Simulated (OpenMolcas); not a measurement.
**HS (SMILES [SH]): levels of theory compared**

Aim: a comparison of 3 runs (UHF/3-21G, USVWN5/3-21G, ROMP2/3-21G) of HS. 

The calculation is run with OpenMolcas 26.06.

**What is known from experiment.**

HS is a diatomic radical with a single S–H σ bond and an unpaired electron in a π orbital that is essentially a sulfur 3p lone-pair orbital. All values here are taken from reference works.

The ground-state bond length is 1.341 Å [9], in line with the usual equilibrium distance. The harmonic frequency of the same state is 2697.0 cm⁻¹ [9]; this is an older value, and later measurements run from about the same figure to some 15 cm⁻¹ above it. The bond dissociation energy D₀ is given as 3.53 eV [8], which is low against the usual value of about 3.6 eV. As a D₀, it is smaller than the well depth of a calculated potential curve by the zero-point energy, about 0.17 eV.

The bond is only weakly polar, with a dipole moment of 0.758 D [7].

Removing an electron from the π shell takes 10.4219 ± 0.0004 eV [4]. Adding one fills that shell and gives closed-shell HS⁻; the electron affinity is listed as 2.319 ± 0.01 eV [5] and as 2.314 eV [6], a difference that lies within the uncertainty of the first.

For the gas-phase enthalpy of formation, the values are 143.0 ± 0.8 kJ/mol at 298 K [3], 138.5 ± 8 kJ/mol at 298 K [2] and 145 ± 20 kJ/mol [1]. They span 6.5 kJ/mol and agree within their uncertainties, the first being much the most tightly bounded.

Sources

[1] a printed reference work, on thermochemical and electrochemical data tables
[2] a printed reference work, on heats of formation of free radicals
[3] a printed reference work, on enthalpies of formation of free radicals
[4] a printed reference work, on ionisation energies of gas-phase atoms and small molecules
[5] a printed reference work, on electron affinities from negative-ion charge transfer reactions
[6] a printed reference work, on electron affinities and ionization of atoms and molecules
[7] a printed reference work, on electric dipole moments of small molecules
[8] a printed reference work, on spectroscopic constants of diatomic molecules
[9] a printed reference work, on ab initio calculations of small molecule properties

This is context; the session makes no direct comparison.

## 1. Starting point

HS: 2 atoms, total charge 0, spin state doublet. As SMILES, `[SH]`. The S1–H2 distance was set to 1.663 Å, away from the relaxed value.

Bond lengths: S1–H2 1.663 Å.

## 2. A single-point energy at UHF/3-21G (run 1)

geom.xyz reads:

```xyz
2

S      0.852035    -0.278512     0.438145
H     -0.568010     0.185670    -0.292090
```

run.inp reads:

```
&GATEWAY
BASLIB = $CurrDir
COORD = geom.xyz
BASIS = 3-21G
GROUP = NoSym
&SEWARD
&SCF
UHF
SPIN = 2
THRESHOLDS = 1e-10 1e-07 1e-07 1e-05
PRORBITALS = 1 1
```

The basis set 3-21G is read from a file made from the Basis Set Exchange's data (not shown).

Command:

```bash
$ export MOLCAS_MEM=1860
$ pymolcas run.inp > run.log
```

The program printed:

```text
--- Start Module: gateway ---
[...]
--- Stop Module: gateway /rc=_RC_ALL_IS_WELL_ ---
--- Start Module: seward ---
[...]
      Basis functions           15
--- Stop Module: seward /rc=_RC_ALL_IS_WELL_ ---
--- Start Module: scf ---
[...]
       Convergence after  13 Iterations
[...]
::    Total SCF energy                               -396.0942152943
[...]
      Total spin, S                                     0.5244234215
[...]
      Total electronic charge=   17.000000
      Total            charge=   -0.000000
[...]
      Dipole Moment (debye):
      Origin of the operator (angstrom)=    0.8086   -0.2643    0.4158
                   X= -9.1668E-01               Y=  2.9964E-01               Z= -4.7139E-01           Total=  1.0735E+00
      Quadrupole Moment (debye*angstrom):
[...]
--- Stop Module: scf /rc=_RC_ALL_IS_WELL_ ---
[...]
```

It took 1.6 s on 1 thread of Arm Neoverse V2, shared host; peak memory 0.37 GiB.

## 3. A single-point energy at USVWN5/3-21G (run 2)

geom.xyz is that of step 2.

run.input reads:

```
* HS Kohn-Sham DFT
>>> EXPORT MOLCAS_PRINT=2
&GATEWAY
BasLib=$CurrDir
Coord=geom.xyz
Basis=3-21G
Group=NoSym
&SEWARD
GridInput
Grid=UltraFine
End of Grid
&SCF
UHF
Spin=2
KSDFT=SVWN5
Thresholds=1e-10 1e-07 1e-07 1e-05
PrOrbitals=1 1
```

The basis set 3-21G is read from a file made from the Basis Set Exchange's data (not shown).

Command:

```bash
$ export MOLCAS_MEM=1860
$ pymolcas run.input > run.log
```

The program printed:

```text
--- Start Module: gateway ---
[...]
--- Stop Module: gateway /rc=_RC_ALL_IS_WELL_ ---
--- Start Module: seward ---
[...]
      Basis functions           15
--- Stop Module: seward /rc=_RC_ALL_IS_WELL_ ---
--- Start Module: scf ---
[...]
       Convergence after  11 Iterations
[...]
::    Total KS-DFT energy                            -395.3545615854
[...]
      Total spin, S                                     0.5009521953
[...]
      Total electronic charge=   17.000000
      Total            charge=   -0.000000
[...]
      Dipole Moment (debye):
      Origin of the operator (angstrom)=    0.8086   -0.2643    0.4158
                   X= -1.0258E+00               Y=  3.3531E-01               Z= -5.2749E-01           Total=  1.2012E+00
      Quadrupole Moment (debye*angstrom):
[...]
--- Stop Module: scf /rc=_RC_ALL_IS_WELL_ ---
[...]
```

Run time: 2.5 s. Hardware: 1 thread of Arm Neoverse V2, shared host; peak memory 0.37 GiB.

## 4. The energy at ROMP2/3-21G (run 3)

geom.xyz is that of step 3.

run.input reads:

```
* HS ROMP2
>>> EXPORT MOLCAS_PRINT=2
&GATEWAY
BasLib=$CurrDir
Coord=geom.xyz
Basis=3-21G
Group=NoSym
&SEWARD
&SCF
UHF
Spin=2
Thresholds=1e-10 1e-07 1e-07 1e-05
PrOrbitals=1 1
&RASSCF
FileOrb=$Project.UnaOrb
Spin=2
Nactel=1 0 0
Inactive=8
Ras2=1
OutOrbitals=Canonical
OrbListing=Nothing
&CASPT2
IPEA=0.0
Frozen=5
```

The basis set 3-21G is read from a file made from the Basis Set Exchange's data (not shown).

Command:

```bash
$ export MOLCAS_MEM=1860
$ pymolcas run.input > run.log
```

The program printed:

```text
--- Start Module: gateway ---
[...]
--- Stop Module: gateway /rc=_RC_ALL_IS_WELL_ ---
[...]
      Basis functions           15
[...]
       Convergence after  13 Iterations
[...]
::    Total SCF energy                               -396.0942152943
[...]
      Total spin, S                                     0.5244234215
[...]
--- Start Module: rasscf ---
[...]
      Number of active orbitals                  1
[...]
      Spin quantum number                      0.5
[...]
      Active orbitals                            1
[...]
      Number of CSFs                             1
[...]
      Number of root(s) required                 1
[...]
      Convergence after  6 iterations
[...]
      printout of CI-coefficients larger than  0.05 for root  1
      energy=    -396.092517
      conf/sym  1     Coeff  Weight
             1  u   1.00000 1.00000
      Natural orbitals and occupation numbers for root  1
      sym 1:   1.000000
      ************************************************************************************************************************
      *                                                    Final results                                                     *
[...]
::    RASSCF root number  1 Total energy:   -396.09251728
[...]
      Total electronic charge=   17.000000
      Total            charge=   -0.000000
[...]
      Dipole Moment (debye):
      Origin of the operator (angstrom)=    0.8086   -0.2643    0.4158
                   X= -9.3023E-01               Y=  3.0407E-01               Z= -4.7836E-01           Total=  1.0893E+00
      Quadrupole Moment (debye*angstrom):
[...]
--- Stop Module: rasscf /rc=_RC_ALL_IS_WELL_ ---
--- Start Module: caspt2 ---
[...]
 ###    WARNING: User changed nr of frozen orbitals.                         ###
 ###############################################################################
[...]
      E2 (Variational):          -0.0481032750
      Total energy:            -396.1406205597
[...]
      Reference weight:           0.97386
[...]
::    CASPT2 Root  1     Total energy:   -396.14062056
[...]
--- Stop Module: caspt2 /rc=_RC_ALL_IS_WELL_ ---
[...]
```

It took 2.2 s on 1 thread of Arm Neoverse V2, shared host; peak memory 0.37 GiB.

## 5. Overview of the runs

| run | level | integration grid | frozen core orbitals | energy (Eh) | dipole moment (D) | HOMO energy (eV) | LUMO energy (eV) | wall time |
| --- | --- | --- | --- | --- | --- | --- | --- | --- |
| 1 | UHF/3-21G | – | – | -396.094215 | 1.07 | -10.26 | 0.08 | 1.6 s |
| 2 | USVWN5/3-21G | UltraFine | – | -395.354562 | 1.20 | -6.15 | -5.94 | 2.5 s |
| 3 | ROMP2/3-21G | – | 5 | -396.140621 | – | – | – | 2.2 s |

## 6. Outcome

```
           quantity          value
run 3: total energy  -396.14062 Eh
```

All runs together took 6.2 s, the longest 2.5 s.
